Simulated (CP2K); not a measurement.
# AlCl3 (aluminium trichloride (monomer)): GFN2-xTB

What is the energy difference between two shapes of AlCl3 (aluminium trichloride (monomer)) at GFN2-xTB? 

The results are computed with CP2K 2026.2.

2 further runs of the same task are left out: 1 that didn't finish, 1 set aside as unsound or not needed.

**Experimental background.**

The AlCl₃ monomer is a planar molecule of D₃h symmetry, in which three equivalent polar Al–Cl bonds surround an aluminium atom that is short of an electron pair and therefore readily forms the chlorine-bridged dimer Al₂Cl₆.

For the length of these bonds, one reference work gives 2.063 Å from gas electron diffraction [5] and another gives 206.8 pm (2.068 Å) [4], a difference of 0.005 Å. The electron-diffraction distance is averaged over thermal vibration and so exceeds the equilibrium distance of a static calculation, by roughly 0.01 Å.

The valence orbitals appear in the gas-phase photoelectron spectrum, for which a reference work lists six bands. The first four, at 12.01, 12.47, 12.73 and 13.33 eV, are assigned to chlorine π orbitals, and the last two, at 14.04 and 15.97 eV, to σ-bonding orbitals [3]. This count matches the symmetry: in D₃h the six chlorine π orbitals form four levels, two of them doubly degenerate, and the three σ-bonding orbitals form two levels, one of them doubly degenerate. The π bands span 1.32 eV, and the two σ bands lie 1.93 eV apart.

The enthalpy of formation of the gaseous monomer from the elements is given in compilations as −584.50 kJ/mol [1] and −583.2 kJ/mol [2], which differ by 1.3 kJ/mol. Both refer to one mole of AlCl₃ units as separate molecules, so the energy released on dimerisation is not included.

Sources

[1] a printed reference work, on thermochemical data of aluminium and boron compounds
[2] a printed reference work, on standard thermodynamic data of inorganic compounds
[3] a printed reference work, on photoelectron spectra of gaseous metal halides and oxides
[4] a printed reference work, on bond lengths and angles of period 3 molecules
[5] a printed reference work, on gas-phase structures of small inorganic molecules

This is context; the session makes no direct comparison.

## 1. The system as given

The species is AlCl3 (4 atoms), meant as a singlet with charge 0. SMILES: `[Cl][Al]([Cl])[Cl]`. The shape comes from GFN2-xTB, which is rough for such elements, and wasn't checked as a minimum.

Bond lengths: Cl1–Al2 2.030 Å, Al2–Cl3 2.029 Å, Al2–Cl4 2.030 Å. Angles: Cl1–Al2–Cl3 120.0°, Cl1–Al2–Cl4 119.9°, Cl3–Al2–Cl4 120.0°.

## 2. The energy at GFN2-xTB

Input file qs.inp:

```
&GLOBAL
  PROJECT qs
  RUN_TYPE ENERGY
  PRINT_LEVEL MEDIUM
&END
&FORCE_EVAL
  METHOD Quickstep
  &DFT
    &QS
      METHOD XTB
      EPS_DEFAULT 1.0E-10
      &XTB
        GFN_TYPE TBLITE
        &TBLITE
          METHOD GFN2
        &END
        CHECK_ATOMIC_CHARGES F
      &END
    &END
    &POISSON
      PERIODIC NONE
      POISSON_SOLVER ANALYTIC
    &END
    &SCF
      SCF_GUESS ATOMIC
      EPS_SCF 1.0E-07
      MAX_SCF 150
      ADDED_MOS 2
      &DIAGONALIZATION
        ALGORITHM STANDARD
      &END
      &MIXING
        METHOD DIRECT_P_MIXING
        ALPHA 0.4
      &END
      &SMEAR ON
        METHOD FERMI_DIRAC
        ELECTRONIC_TEMPERATURE [K] 300
      &END
    &END
    &PRINT
      &MOMENTS
        PERIODIC F
        REFERENCE COM
        MAX_MOMENT 1
      &END
      &MO ON
        ENERGIES T
        OCCUPATION_NUMBERS T
        NDIGITS 6
        &EACH
          QS_SCF 0
        &END
        ADD_LAST NUMERIC
      &END
      &HIRSHFELD OFF
      &END
    &END
  &END
  &SUBSYS
    &CELL
      ABC 14.8 14.3 15.2
      PERIODIC NONE
    &END
    &COORD
      SCALED T
      Cl   0.40507534   0.48883392   0.60558059
      Al   0.48077061   0.49627867   0.49439507
      Cl   0.59492466   0.41855490   0.48315625
      Cl   0.44207669   0.58144510   0.39441941
    &END
  &END
&END
```

Launch:

```sh
$ OMP_NUM_THREADS=1 cp2k.psmp -i qs.inp -o qs.out
```

Output:

```text
CP2K| version string:                                       CP2K version 2026.2
[...]
 GLOBAL| Method name                                                        CP2K
[...]
 GLOBAL| Run type                                                         ENERGY
[...]
                             - Atoms:                                          4
[...]
                             - Spherical basis functions:                     36
[...]
 Number of electrons:                                                         24
[...]
  *** SCF run converged in    17 steps ***
[...]
  Fermi energy:                                                -0.30823004559912
[...]
 TB_DIPOLE| Moment [Debye]          0.00668092      -0.00234104      -0.00158818
 TB_DIPOLE| Derivative [a.u.]       0.00000000       0.00000000       0.00000000
[...]
 ENERGY| Total FORCE_EVAL ( QS ) energy [hartree]            -14.925989417783654
[...]
```

It took 0.28 s on 1 thread of Arm Neoverse V1, shared host.

## 3. The distorted shape, same level

Input file run.inp:

```
&GLOBAL
  PROJECT_NAME run
  RUN_TYPE ENERGY
  PRINT_LEVEL MEDIUM
&END GLOBAL

&FORCE_EVAL
  METHOD Quickstep
  &DFT
    CHARGE 0
    MULTIPLICITY 1
    ! Quickstep
    &QS
      METHOD XTB
      EPS_DEFAULT 1.0E-10
      &XTB
        GFN_TYPE TBLITE
        &TBLITE
          METHOD GFN2
        &END TBLITE
        CHECK_ATOMIC_CHARGES F
      &END XTB
    &END QS
    &POISSON
      PERIODIC NONE
      POISSON_SOLVER ANALYTIC
    &END POISSON
    ! self-consistent field
    &SCF
      SCF_GUESS ATOMIC
      EPS_SCF 1.0E-07
      MAX_SCF 150
      ADDED_MOS 2
      &DIAGONALIZATION
        ALGORITHM STANDARD
      &END DIAGONALIZATION
      &MIXING
        METHOD DIRECT_P_MIXING
        ALPHA 0.4
      &END MIXING
      &SMEAR ON
        METHOD FERMI_DIRAC
        ELECTRONIC_TEMPERATURE [K] 300
      &END SMEAR
    &END SCF
    &PRINT
      &MOMENTS
        PERIODIC F
        REFERENCE COM
        MAX_MOMENT 1
      &END MOMENTS
      &MO ON
        ENERGIES T
        OCCUPATION_NUMBERS T
        NDIGITS 6
        &EACH
          QS_SCF 0
        &END EACH
        ADD_LAST NUMERIC
      &END MO
      &HIRSHFELD OFF
      &END HIRSHFELD
    &END PRINT
  &END DFT
  &SUBSYS
    ! vacuum box
    &CELL
      ABC [angstrom] 14.8 14.3 15.2
      PERIODIC NONE
    &END CELL
    &COORD
      SCALED T
      Cl   0.40636554   0.49271182   0.60622151
      Al   0.48915534   0.49551706   0.49335967
      Cl   0.59363446   0.42050392   0.48042539
      Cl   0.44817209   0.57949608   0.39377849
    &END COORD
  &END SUBSYS
&END FORCE_EVAL
```

Launch:

```sh
$ OMP_NUM_THREADS=1 cp2k.psmp -i run.inp > run.out 2>&1
```

Output:

```text
CP2K| version string:                                       CP2K version 2026.2
[...]
 GLOBAL| Method name                                                        CP2K
[...]
 GLOBAL| Run type                                                         ENERGY
[...]
                             - Atoms:                                          4
[...]
                             - Spherical basis functions:                     36
[...]
 Number of electrons:                                                         24
[...]
  *** SCF run converged in    22 steps ***
[...]
  Fermi energy:                                                -0.30439032564774
[...]
 TB_DIPOLE| Moment [Debye]          0.90335048      -0.44023103      -0.30032879
 TB_DIPOLE| Derivative [a.u.]       0.00000000       0.00000000       0.00000000
[...]
 ENERGY| Total FORCE_EVAL ( QS ) energy [hartree]            -14.916186725839504
[...]
```

It took 0.28 s on 1 thread of Arm Neoverse V1, shared host.

## 4. Summary of results

At GFN2-xTB:

| quantity | value |
| --- | --- |
| first shape: total energy | -14.92599 Eh |
| first shape: dipole moment (from atomic charges alone) | 0.01 D |
| first shape: HOMO energy | -12.07 eV |
| first shape: LUMO energy | -7.49 eV |
| first shape: HOMO–LUMO gap | 4.57 eV |
| distorted shape: total energy | -14.91619 Eh |
| distorted shape: dipole moment (from atomic charges alone) | 1.05 D |
| distorted shape: HOMO energy | -11.96 eV |
| distorted shape: LUMO energy | -7.39 eV |
| distorted shape: HOMO–LUMO gap | 4.58 eV |
| energy change with the atoms displaced | 0.267 eV |

With the atoms displaced the energy rises by 0.27 eV (25.7 kJ/mol). The dipole (distorted shape) comes from point charges on the atoms alone, without atomic dipoles, so it is partial.
